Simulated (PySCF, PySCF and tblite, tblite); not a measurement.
# C₄H₆: conformers and averaged spectra, part 2 of 4

PySCF and tblite. Atoms count from 0. The steps go on from the part before.

### 9 Boltzmann average: properties at PBE0/pcSseg-1

Job settings and geometry (Å):

```
{"job": {"study": "conf", "smiles": "C=CC=C", "search": {"seed": 2622, "n_embed": 90, "ff_keep": 14, "window": 4.0, "nmax": 5, "temps": [200, 250, 298.15, 350, 400], "t_ref": 298.15, "order": 0.0005, "geom": true}, "level": {"nmr": {"xc": "PBE0", "basis": "pcSseg-1"}, "sp": {"xc": "PBE0", "basis": "def2-TZVP"}}, "kind": "conf"}, "charge": 0, "multiplicity": 1}
C      1.751032    -0.230651    -0.603620
C      0.651667    -0.307479     0.159018
C     -0.529321     0.521936    -0.020181
C     -1.625350     0.450903     0.747748
H      2.615809    -0.874692    -0.428862
H      1.819054     0.482877    -1.430772
H      0.617126    -1.033632     0.979504
H     -0.495591     1.246645    -0.841998
H     -2.488343     1.098106     0.575964
H     -1.692219    -0.260662     1.576692
```

Log:

```text
conformer  sym    E(xTB)   E(DFT)   G(298.15 K)  weight  dipole/D
    1     C2h     0.000    0.000    0.000   0.9920    0.004
    2     C2      2.336    3.492    2.859   0.0080    0.097

mean shielding (ppm) by class
class atoms           200 K      250 K   298.15 K      350 K      400 K
  0 C  0,3            58.42     58.428     58.449     58.489     58.546
  1 C  1,2            38.11     38.117     38.135      38.17     38.219
  2 H  4,8           25.862     25.862     25.862     25.863     25.863
  3 H  5,9           25.804     25.803     25.801     25.797      25.79
  4 H  6,7            24.83     24.831     24.831     24.833     24.835
```

It took 19 s on 1 thread of Arm Neoverse V2, shared host. This counts the runs that the step sums up.

The search (ETKDG and KDG, MMFF94s, GFN2-xTB) embedded 90 structures, kept 2 distinct ones after the force field and 2 after xTB; 2 were carried on (window 4.0 kcal/mol at the search's own energies). Energies: PBE0/def2-TZVP with D3(BJ).

The conformers at 298 K:

```csv
no.,group,mirror pair,ΔE xTB,ΔE DFT,ΔG,weight (%),μ (D),C0–C1–C2–C3 (°),"A, B, C (GHz)"
1,C2h,no,0.00,0.00,0.00,99.2,0.00,-180,"42.05, 4.42, 4.00"
2,C2,yes,2.34,3.49,2.86,0.8,0.10,27,"21.39, 5.63, 4.53"
```

Energies in kcal/mol. ΔG holds xTB vibrations and rotation, symmetry numbers and mirror pairs.

Weights (%) by temperature:

```csv
no.,200 K,250 K,298 K,350 K,400 K
1,100.0,99.7,99.2,98.2,96.7
2,0.0,0.3,0.8,1.8,3.3
```

Other ways of weighting, at the same temperature:

```csv
scheme,1,2,mean μ (D)
DFT free energy,99,1,0.01
"DFT energy, symmetry counted",99,1,0.01
DFT energy alone,100,0,0.00
"xTB energy, symmetry counted",96,4,0.01
xTB free energy,95,5,0.01
lowest conformer only,100,0,0.00
equal weights,50,50,0.05
conformers found from three starts alone,100,0,0.00
```

Shifts against references run at the same level (13C TMS 184.4, 1H TMS 31.27 ppm of shielding), by class of atoms, at 298 K:

```csv
atoms,environment,no. 1,no. 2,average
"C1, C2",alkene CH,146.3,143.0,146.3
"C0, C3",terminal =CH2 carbon,126.0,122.1,126.0
"H6, H7",hydrogen on an alkene CH,6.44,6.31,6.44
"H5, H9",hydrogen on a terminal =CH2 carbon,5.46,5.90,5.47
"H4, H8",hydrogen on a terminal =CH2 carbon,5.41,5.36,5.41
```

Effective distances for nuclear Overhauser effects, ⟨r⁻⁶⟩^(−1/6) over all pairs of two classes (Å): H4···H5 2.09; H5···H6 2.70; H4···H6 2.72.

### 10 Shieldings, conformer 1: PBE0/pcSseg-1 in cyclohexane

Job settings and geometry (Å):

```
{"job": {"xc": "PBE0", "basis": "pcSseg-1", "solvent": "cyclohexane", "kind": "nmr", "pop": false}, "charge": 0, "multiplicity": 1}
C      1.751032    -0.230651    -0.603620
C      0.651667    -0.307479     0.159018
C     -0.529321     0.521936    -0.020181
C     -1.625350     0.450903     0.747748
H      2.615809    -0.874692    -0.428862
H      1.819054     0.482877    -1.430772
H      0.617126    -1.033632     0.979504
H     -0.495591     1.246645    -0.841998
H     -2.488343     1.098106     0.575964
H     -1.692219    -0.260662     1.576692
```

Log:

```text
coarse grid: 8064 points
cycle   1  E = -155.7245515362  dE =  2.822e-01  |g| = 2.929e-01  |ddm| = 2.715e+00
cycle   2  E = -155.7294008000  dE = -4.849e-03  |g| = 2.715e-01  |ddm| = 4.807e-01
cycle   3  E = -155.7495046416  dE = -2.010e-02  |g| = 1.580e-02  |ddm| = 2.287e-01
cycle   4  E = -155.7494757132  dE =  2.893e-05  |g| = 1.960e-02  |ddm| = 2.514e-02
cycle   5  E = -155.7495723926  dE = -9.668e-05  |g| = 1.481e-03  |ddm| = 1.453e-02
cycle   6  E = -155.7495729156  dE = -5.230e-07  |g| = 1.110e-04  |ddm| = 1.344e-03
final grid: 77064 points
cycle   7  E = -155.7746264223  dE = -1.866e-05  |g| = 5.873e-03  |ddm| = 2.241e-02
cycle   8  E = -155.7746271320  dE = -7.096e-07  |g| = 5.685e-03  |ddm| = 9.425e-03
cycle   9  E = -155.7746359001  dE = -8.768e-06  |g| = 6.438e-04  |ddm| = 4.767e-03
cycle  10  E = -155.7746360016  dE = -1.015e-07  |g| = 1.230e-04  |ddm| = 5.350e-04
cycle  11  E = -155.7746360054  dE = -3.786e-09  |g| = 8.278e-06  |ddm| = 8.526e-05
cycle  12  E = -155.7746360054  dE = -1.427e-11  |g| = 4.244e-07  |ddm| = 1.055e-05
converged SCF energy = -155.7746360054

GIAO shielding tensors (ppm)
atom      isotropic    diamagn.    paramagn.     s11        s22        s33       span
  0 C       57.972     254.548    -196.576    -51.169     66.671    158.415    209.584
  1 C       38.042     255.432    -217.390    -76.817     44.166    146.777    223.594
  2 C       38.049     255.430    -217.381    -76.804     44.170    146.780    223.585
  3 C       57.977     254.586    -196.609    -51.157     66.672    158.416    209.573
  4 H       25.773      29.160      -3.387     23.506     25.073     28.741      5.234
  5 H       25.720      30.623      -4.903     22.948     25.192     29.019      6.071
  6 H       24.755      31.888      -7.133     22.334     23.873     28.058      5.724
  7 H       24.755      31.842      -7.087     22.335     23.872     28.057      5.722
  8 H       25.774      29.153      -3.379     23.507     25.074     28.741      5.234
  9 H       25.720      30.672      -4.953     22.949     25.192     29.019      6.070
```

Wall time 4.6 s (1 thread of Arm Neoverse V2, shared host); peak memory 0.47 GiB.

In short: HOMO -6.80 eV, LUMO -0.86 eV; dipole 0.00 D.

### 11 Single-point energy, conformer 1: PBE0/def2-TZVP in cyclohexane

Changed since step 10:

```diff
@@ -1,2 +1,2 @@
-{"job": {"xc": "PBE0", "basis": "pcSseg-1", "solvent": "cyclohexane", "kind": "nmr", "pop": false}, "charge": 0, "multiplicity": 1}
+{"job": {"xc": "PBE0", "basis": "def2-TZVP", "solvent": "cyclohexane", "kind": "sp"}, "charge": 0, "multiplicity": 1}
 C      1.751032    -0.230651    -0.603620
```

Log:

```text
coarse grid: 8064 points
cycle   1  E = -155.8303516981  dE =  2.755e-01  |g| = 3.213e-01  |ddm| = 2.218e+00
cycle   2  E = -155.8335346821  dE = -3.183e-03  |g| = 3.072e-01  |ddm| = 4.526e-01
cycle   3  E = -155.8589708594  dE = -2.544e-02  |g| = 2.380e-02  |ddm| = 2.396e-01
cycle   4  E = -155.8589324189  dE =  3.844e-05  |g| = 2.754e-02  |ddm| = 2.953e-02
cycle   5  E = -155.8591213209  dE = -1.889e-04  |g| = 1.490e-03  |ddm| = 1.630e-02
cycle   6  E = -155.8591218476  dE = -5.267e-07  |g| = 2.223e-04  |ddm| = 1.552e-03
final grid: 77064 points
cycle   7  E = -155.8494466620  dE = -3.895e-05  |g| = 6.083e-03  |ddm| = 7.665e-02
cycle   8  E = -155.8494470233  dE = -3.613e-07  |g| = 5.856e-03  |ddm| = 9.051e-03
cycle   9  E = -155.8494561268  dE = -9.104e-06  |g| = 6.225e-04  |ddm| = 4.211e-03
cycle  10  E = -155.8494562043  dE = -7.747e-08  |g| = 2.989e-04  |ddm| = 5.397e-04
cycle  11  E = -155.8494562263  dE = -2.203e-08  |g| = 1.418e-05  |ddm| = 1.797e-04
cycle  12  E = -155.8494562264  dE = -4.519e-11  |g| = 1.385e-06  |ddm| = 1.967e-05
converged SCF energy = -155.8494562264
```

It took 5.2 s on 1 thread of Arm Neoverse V2, shared host; peak memory 0.67 GiB.

Key values: HOMO -6.79 eV, LUMO -0.88 eV; dipole 0.00 D.

### 12 Shieldings, conformer 2: PBE0/pcSseg-1 in cyclohexane

Job settings and geometry (Å):

```
{"job": {"xc": "PBE0", "basis": "pcSseg-1", "solvent": "cyclohexane", "kind": "nmr", "pop": false}, "charge": 0, "multiplicity": 1}
C     -1.297531     0.926729     0.142697
C     -0.796761    -0.276382     0.452359
C      0.464709    -0.837674    -0.041650
C      1.535078    -0.138085    -0.440469
H     -2.240790     1.273823     0.572208
H     -0.788479     1.599731    -0.554859
H     -1.376376    -0.926202     1.119254
H      0.522183    -1.932827    -0.058888
H      2.431888    -0.640305    -0.812243
H      1.554963     0.955848    -0.400936
```

Log:

```text
coarse grid: 8064 points
cycle   1  E = -155.7191661597  dE =  2.756e-01  |g| = 2.994e-01  |ddm| = 2.716e+00
cycle   2  E = -155.7227796246  dE = -3.613e-03  |g| = 2.866e-01  |ddm| = 4.922e-01
cycle   3  E = -155.7448465178  dE = -2.207e-02  |g| = 1.071e-02  |ddm| = 2.341e-01
cycle   4  E = -155.7448570208  dE = -1.050e-05  |g| = 9.233e-03  |ddm| = 1.808e-02
cycle   5  E = -155.7448764175  dE = -1.940e-05  |g| = 3.576e-03  |ddm| = 9.241e-03
cycle   6  E = -155.7448795808  dE = -3.163e-06  |g| = 1.387e-04  |ddm| = 2.706e-03
final grid: 77064 points
cycle   7  E = -155.7691682281  dE = -1.514e-05  |g| = 5.664e-03  |ddm| = 1.837e-02
cycle   8  E = -155.7691685077  dE = -2.796e-07  |g| = 5.627e-03  |ddm| = 9.086e-03
cycle   9  E = -155.7691770556  dE = -8.548e-06  |g| = 5.677e-04  |ddm| = 4.611e-03
cycle  10  E = -155.7691771294  dE = -7.378e-08  |g| = 1.714e-04  |ddm| = 5.081e-04
cycle  11  E = -155.7691771369  dE = -7.518e-09  |g| = 1.512e-05  |ddm| = 1.383e-04
cycle  12  E = -155.7691771370  dE = -5.400e-11  |g| = 3.669e-06  |ddm| = 2.319e-05
converged SCF energy = -155.7691771370

GIAO shielding tensors (ppm)
atom      isotropic    diamagn.    paramagn.     s11        s22        s33       span
  0 C       61.936     255.898    -193.962    -50.049     67.819    168.037    218.086
  1 C       41.242     255.447    -214.205    -81.084     49.004    155.807    236.892
  2 C       41.234     255.446    -214.212    -81.085     48.978    155.810    236.895
  3 C       61.948     255.898    -193.951    -50.033     67.838    168.038    218.071
  4 H       25.821      29.120      -3.299     23.588     25.036     28.839      5.251
  5 H       25.300      31.753      -6.453     22.624     24.556     28.721      6.097
  6 H       24.880      30.476      -5.596     22.999     23.956     27.685      4.685
  7 H       24.881      30.474      -5.593     23.000     23.956     27.687      4.687
  8 H       25.821      29.115      -3.295     23.589     25.035     28.839      5.250
  9 H       25.301      31.753      -6.453     22.625     24.556     28.721      6.096
```

Wall time 4.6 s (1 thread of Arm Neoverse V2, shared host); peak memory 0.47 GiB.

This run: HOMO -6.84 eV, LUMO -0.94 eV; dipole 0.06 D.

### 13 Single-point energy, conformer 2: PBE0/def2-TZVP in cyclohexane

Changed since step 12:

```diff
@@ -1,2 +1,2 @@
-{"job": {"xc": "PBE0", "basis": "pcSseg-1", "solvent": "cyclohexane", "kind": "nmr", "pop": false}, "charge": 0, "multiplicity": 1}
+{"job": {"xc": "PBE0", "basis": "def2-TZVP", "solvent": "cyclohexane", "kind": "sp"}, "charge": 0, "multiplicity": 1}
 C     -1.297531     0.926729     0.142697
```

Log:

```text
coarse grid: 8064 points
cycle   1  E = -155.8238453503  dE =  2.695e-01  |g| = 3.281e-01  |ddm| = 2.213e+00
cycle   2  E = -155.8251176389  dE = -1.272e-03  |g| = 3.253e-01  |ddm| = 4.600e-01
cycle   3  E = -155.8534329284  dE = -2.832e-02  |g| = 1.364e-02  |ddm| = 2.564e-01
cycle   4  E = -155.8534788738  dE = -4.595e-05  |g| = 4.940e-03  |ddm| = 1.757e-02
cycle   5  E = -155.8534847120  dE = -5.838e-06  |g| = 1.079e-03  |ddm| = 4.960e-03
final grid: 77064 points
cycle   6  E = -155.8436690357  dE = -3.193e-05  |g| = 6.296e-03  |ddm| = 4.249e-02
cycle   7  E = -155.8436661220  dE =  2.914e-06  |g| = 7.017e-03  |ddm| = 9.644e-03
cycle   8  E = -155.8436789623  dE = -1.284e-05  |g| = 1.380e-03  |ddm| = 5.110e-03
cycle   9  E = -155.8436794269  dE = -4.645e-07  |g| = 2.230e-04  |ddm| = 8.635e-04
cycle  10  E = -155.8436794392  dE = -1.231e-08  |g| = 2.834e-05  |ddm| = 1.706e-04
cycle  11  E = -155.8436794394  dE = -1.949e-10  |g| = 6.206e-06  |ddm| = 3.983e-05
converged SCF energy = -155.8436794394
```

It took 4.6 s on 1 thread of Arm Neoverse V2, shared host; peak memory 0.68 GiB.

Key values: HOMO -6.82 eV, LUMO -0.99 eV; dipole 0.10 D.

### 14 Boltzmann average: properties at PBE0/pcSseg-1 in cyclohexane

Job settings and geometry (Å):

```
{"job": {"study": "conf", "smiles": "C=CC=C", "search": {"seed": 2622, "n_embed": 90, "ff_keep": 14, "window": 4.0, "nmax": 5, "temps": [200, 250, 298.15, 350, 400], "t_ref": 298.15, "order": 0.0005, "geom": true}, "level": {"nmr": {"xc": "PBE0", "basis": "pcSseg-1", "solvent": "cyclohexane"}, "sp": {"xc": "PBE0", "basis": "def2-TZVP", "solvent": "cyclohexane"}}, "kind": "conf"}, "charge": 0, "multiplicity": 1}
C      1.751032    -0.230651    -0.603620
C      0.651667    -0.307479     0.159018
C     -0.529321     0.521936    -0.020181
C     -1.625350     0.450903     0.747748
H      2.615809    -0.874692    -0.428862
H      1.819054     0.482877    -1.430772
H      0.617126    -1.033632     0.979504
H     -0.495591     1.246645    -0.841998
H     -2.488343     1.098106     0.575964
H     -1.692219    -0.260662     1.576692
```

Log:

```text
conformer  sym    E(xTB)   E(DFT)   G(298.15 K)  weight  dipole/D
    1     C2h     0.000    0.000    0.000   0.9923    0.004
    2     C2      2.336    3.510    2.878   0.0077    0.104

mean shielding (ppm) by class
class atoms           200 K      250 K   298.15 K      350 K      400 K
  0 C  0,3           57.976     57.985     58.005     58.046     58.103
  1 C  1,2           38.047     38.053      38.07     38.102     38.149
  2 H  4,8           25.774     25.774     25.774     25.774     25.775
  3 H  5,9           25.719     25.719     25.716     25.712     25.706
  4 H  6,7           24.755     24.755     24.756     24.757     24.759
```

Wall time 19 s (1 thread of Arm Neoverse V2, shared host). This counts the runs that the step sums up.

Against the first level, at 298 K (shifts, ppm; largest changes first):

```csv
atoms,PBE0/pcSseg-1,PBE0/pcSseg-1 in cyclohexane,change
"C0, C3",126.0,126.8,+0.9
"C1, C2",146.3,146.8,+0.5
"H4, H8",5.41,5.48,+0.08
"H5, H9",5.47,5.54,+0.07
"H6, H7",6.44,6.50,+0.07
```

Weights: from PBE0/def2-TZVP energies 1: 99 %, 2: 1 %; from PBE0/def2-TZVP in cyclohexane energies 1: 99 %, 2: 1 % (with a dispersion term where the level has one and the same thermal terms, so they don't follow from the SCF energies alone). Times: 19 s and 19 s.

### 15 Shieldings, conformer 1: PBE0/pcSseg-1 in chloroform

Job settings and geometry (Å):

```
{"job": {"xc": "PBE0", "basis": "pcSseg-1", "solvent": "chloroform", "kind": "nmr", "pop": false}, "charge": 0, "multiplicity": 1}
C      1.751032    -0.230651    -0.603620
C      0.651667    -0.307479     0.159018
C     -0.529321     0.521936    -0.020181
C     -1.625350     0.450903     0.747748
H      2.615809    -0.874692    -0.428862
H      1.819054     0.482877    -1.430772
H      0.617126    -1.033632     0.979504
H     -0.495591     1.246645    -0.841998
H     -2.488343     1.098106     0.575964
H     -1.692219    -0.260662     1.576692
```

Log:

```text
coarse grid: 8064 points
cycle   1  E = -155.7262766902  dE =  2.806e-01  |g| = 2.899e-01  |ddm| = 2.715e+00
cycle   2  E = -155.7316481731  dE = -5.371e-03  |g| = 2.648e-01  |ddm| = 4.672e-01
cycle   3  E = -155.7507439054  dE = -1.910e-02  |g| = 1.200e-02  |ddm| = 2.168e-01
cycle   4  E = -155.7507340512  dE =  9.854e-06  |g| = 1.430e-02  |ddm| = 1.891e-02
cycle   5  E = -155.7507848025  dE = -5.075e-05  |g| = 1.699e-03  |ddm| = 1.080e-02
cycle   6  E = -155.7507855144  dE = -7.120e-07  |g| = 1.094e-04  |ddm| = 1.338e-03
final grid: 77064 points
cycle   7  E = -155.7758284699  dE = -1.882e-05  |g| = 5.832e-03  |ddm| = 2.244e-02
cycle   8  E = -155.7758294466  dE = -9.767e-07  |g| = 5.564e-03  |ddm| = 9.188e-03
cycle   9  E = -155.7758378519  dE = -8.405e-06  |g| = 5.578e-04  |ddm| = 4.531e-03
cycle  10  E = -155.7758379263  dE = -7.434e-08  |g| = 1.300e-04  |ddm| = 4.676e-04
cycle  11  E = -155.7758379305  dE = -4.250e-09  |g| = 8.009e-06  |ddm| = 9.001e-05
cycle  12  E = -155.7758379305  dE = -1.359e-11  |g| = 3.557e-07  |ddm| = 1.005e-05
converged SCF energy = -155.7758379305

GIAO shielding tensors (ppm)
atom      isotropic    diamagn.    paramagn.     s11        s22        s33       span
  0 C       57.533     254.675    -197.142    -51.768     65.405    158.961    210.729
  1 C       38.009     255.530    -217.521    -76.835     43.604    147.257    224.092
  2 C       38.015     255.529    -217.513    -76.822     43.607    147.261    224.082
  3 C       57.537     254.712    -197.175    -51.756     65.406    158.962    210.718
  4 H       25.697      29.117      -3.420     23.439     25.006     28.647      5.208
  5 H       25.644      30.554      -4.910     22.886     25.112     28.934      6.048
  6 H       24.690      31.839      -7.149     22.310     23.781     27.978      5.668
  7 H       24.690      31.794      -7.104     22.311     23.780     27.978      5.666
  8 H       25.698      29.110      -3.412     23.440     25.006     28.647      5.207
  9 H       25.644      30.603      -4.958     22.887     25.112     28.934      6.048
```

Wall time 4.6 s (1 thread of Arm Neoverse V2, shared host); peak memory 0.47 GiB.

In short: HOMO -6.82 eV, LUMO -0.86 eV; dipole 0.00 D.

### 16 Single-point energy, conformer 1: PBE0/def2-TZVP in chloroform

Changed since step 15:

```diff
@@ -1,2 +1,2 @@
-{"job": {"xc": "PBE0", "basis": "pcSseg-1", "solvent": "chloroform", "kind": "nmr", "pop": false}, "charge": 0, "multiplicity": 1}
+{"job": {"xc": "PBE0", "basis": "def2-TZVP", "solvent": "chloroform", "kind": "sp"}, "charge": 0, "multiplicity": 1}
 C      1.751032    -0.230651    -0.603620
```

Log:

```text
coarse grid: 8064 points
cycle   1  E = -155.8321967997  dE =  2.737e-01  |g| = 3.186e-01  |ddm| = 2.217e+00
cycle   2  E = -155.8361637792  dE = -3.967e-03  |g| = 2.996e-01  |ddm| = 4.542e-01
cycle   3  E = -155.8603263532  dE = -2.416e-02  |g| = 1.927e-02  |ddm| = 2.226e-01
cycle   4  E = -155.8603012580  dE =  2.510e-05  |g| = 2.253e-02  |ddm| = 2.540e-02
cycle   5  E = -155.8604270022  dE = -1.257e-04  |g| = 1.569e-03  |ddm| = 1.329e-02
cycle   6  E = -155.8604276034  dE = -6.013e-07  |g| = 2.127e-04  |ddm| = 1.629e-03
final grid: 77064 points
cycle   7  E = -155.8507386318  dE = -3.912e-05  |g| = 6.043e-03  |ddm| = 7.655e-02
cycle   8  E = -155.8507392624  dE = -6.306e-07  |g| = 5.736e-03  |ddm| = 8.712e-03
cycle   9  E = -155.8507479922  dE = -8.730e-06  |g| = 5.330e-04  |ddm| = 3.978e-03
cycle  10  E = -155.8507480430  dE = -5.083e-08  |g| = 2.971e-04  |ddm| = 4.784e-04
cycle  11  E = -155.8507480648  dE = -2.178e-08  |g| = 1.390e-05  |ddm| = 1.759e-04
cycle  12  E = -155.8507480648  dE = -4.428e-11  |g| = 1.267e-06  |ddm| = 2.154e-05
converged SCF energy = -155.8507480648
```

It took 4.8 s on 1 thread of Arm Neoverse V2, shared host; peak memory 0.64 GiB.

Key values: HOMO -6.80 eV, LUMO -0.89 eV; dipole 0.00 D.

[end of part 2 of 4]
